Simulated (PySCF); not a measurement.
**RbF (SMILES [F][Rb]) at r2SCAN/STO-3G**

Aim: the vertical ionisation energy of RbF at r2SCAN/STO-3G, from 2 runs. The job is set up through a Python script.

The results are computed with PySCF 2.14.0.

13 further runs of the same task are left out: 5 that didn't finish, 8 set aside as unsound or not needed.

**Experimental background.**

Rubidium fluoride, RbF, as a free gas-phase molecule

The free RbF molecule is a strongly ionic diatomic, close to Rb⁺F⁻, with a compiled equilibrium bond length Re of 227.0 pm [1]. As an equilibrium distance, this compares directly with the minimum of a calculated potential curve.

The charge separation shows in the electric dipole moment, given in reference works as 28.53 × 10⁻³⁰ C m [1] and 8.55 D [2], which are the same within rounding.

The stretching frequency is 373.3 cm⁻¹ [1]. The source calls it the fundamental, but it is probably the harmonic constant ωe, which compares directly with the harmonic frequency of a static calculation. The true fundamental would then lie roughly 4 cm⁻¹ lower, because of anharmonicity.

For breaking the bond, the compiled energies differ. One is 485 kJ/mol, given as De for dissociation to neutral atoms [1]; the others are 119.5 kcal/mol [4] and 120 kcal/mol [3], some 15 to 17 kJ/mol higher. The zero-point energy of the molecule, about 2 kJ/mol, cannot explain that gap, since it would make De the higher value, not the lower.

The enthalpy of formation of the gas from the elements is −77.7 kcal/mol at 298.15 K, an old compiled value [5]. Combined with the well-known formation enthalpies of the gaseous atoms, it implies a bond energy closer to the lower of the dissociation energies above.

Sources

[1] a printed reference work, on ionic bonding in gas-phase alkali halide molecules
[2] a printed reference work, on bond lengths and dipole moments of small molecules
[3] a printed reference work, on flame atomization and dissociation of metal compounds
[4] a printed reference work, on bond lengths and energies of heteronuclear diatomics
[5] a printed reference work, on thermodynamic tables of gaseous halides and elements

This is context; the session makes no direct comparison.

### Step 1. Starting point

RbF: 2 atoms, total charge 0, spin state singlet. SMILES: `[F][Rb]`. Geometry: relaxed at PBE0-D4/def2-TZVP.

Bond lengths: F1–Rb2 2.340 Å.

### Step 2. A single-point energy at r2SCAN/STO-3G

Contents of run.py:

```python
from pyscf import gto, dft

mol = gto.M(
    atom='''
F        0.000000       0.000000      -0.070970
Rb       0.000000       0.000000       2.268560
''',
    verbose=3,
    charge=0,
    max_memory=1860,
    basis='sto-3g',
    spin=0,
)

ks = dft.RKS(mol)
ks.xc = 'r2scan'
ks.conv_tol = 1e-10
ks.grids.level = 5
ks.kernel()
if not ks.converged:
    ks = ks.newton().run(ks.mo_coeff, ks.mo_occ)

energy = ks.e_tot
print('Final energy', energy)
```

On the command line:

```sh
$ OMP_NUM_THREADS=1 python run.py
```

The program printed:

```text
converged SCF energy = -3007.45160389174
Final energy -3007.4516038917404
```

Run time: 3.6 s. Hardware: 1 thread of Arm Neoverse V1, shared host; peak memory 0.21 GiB.

### Step 3. The doublet cation

Contents of input.py:

```python
from pyscf import gto, dft

mol = gto.M(
    atom='F -0.000000 0.000000 -0.070970; Rb 0.000000 -0.000000 2.268560',
    verbose=3,
    charge=1,
    spin=1,
    max_memory=1860,
    basis='sto-3g',
)

mf = dft.UKS(mol)
mf.xc = 'r2scan'
mf.grids.level = 5
mf.conv_tol = 1e-10
mf.kernel()
if not mf.converged:
    mf = mf.newton().run(mf.mo_coeff, mf.mo_occ)

energy = mf.e_tot
print('E(%s) = %.9f' % ('R2SCAN', energy))
```

On the command line:

```sh
$ OMP_NUM_THREADS=1 python input.py
```

The program printed:

```text
WARN: HOMO -0.521627137629318 >= LUMO -0.521627137629321

converged SCF energy = -3007.36569785976  <S^2> = 0.75039937  2S+1 = 2.0003993
E(R2SCAN) = -3007.365697860
```

Wall time 8.1 s (1 thread of Arm Neoverse V1, shared host); peak memory 0.21 GiB.

### Step 4. Results

Level: r2SCAN/STO-3G.

| quantity | value |
| --- | --- |
| singlet RbF: total energy | -3007.45160 Eh |
| singlet RbF: dipole moment | 5.40 D |
| doublet cation: total energy | -3007.36570 Eh |
| doublet cation: HOMO energy (highest over α and β) | -11.19 eV |
| doublet cation: LUMO energy (lowest over α and β) | -8.71 eV |
| doublet cation: ⟨S²⟩ | 0.750 |
| vertical ionisation energy (to the doublet cation), in doubt | 2.338 eV |

In words: The vertical ionisation energy comes to 2.34 eV (226 kJ/mol). In a minimal basis such a difference can be off by several eV, whatever the method. Relativity is left out (singlet RbF) although the molecule holds a heavy atom. Relativity is left out (doublet cation) although the molecule holds a heavy atom.
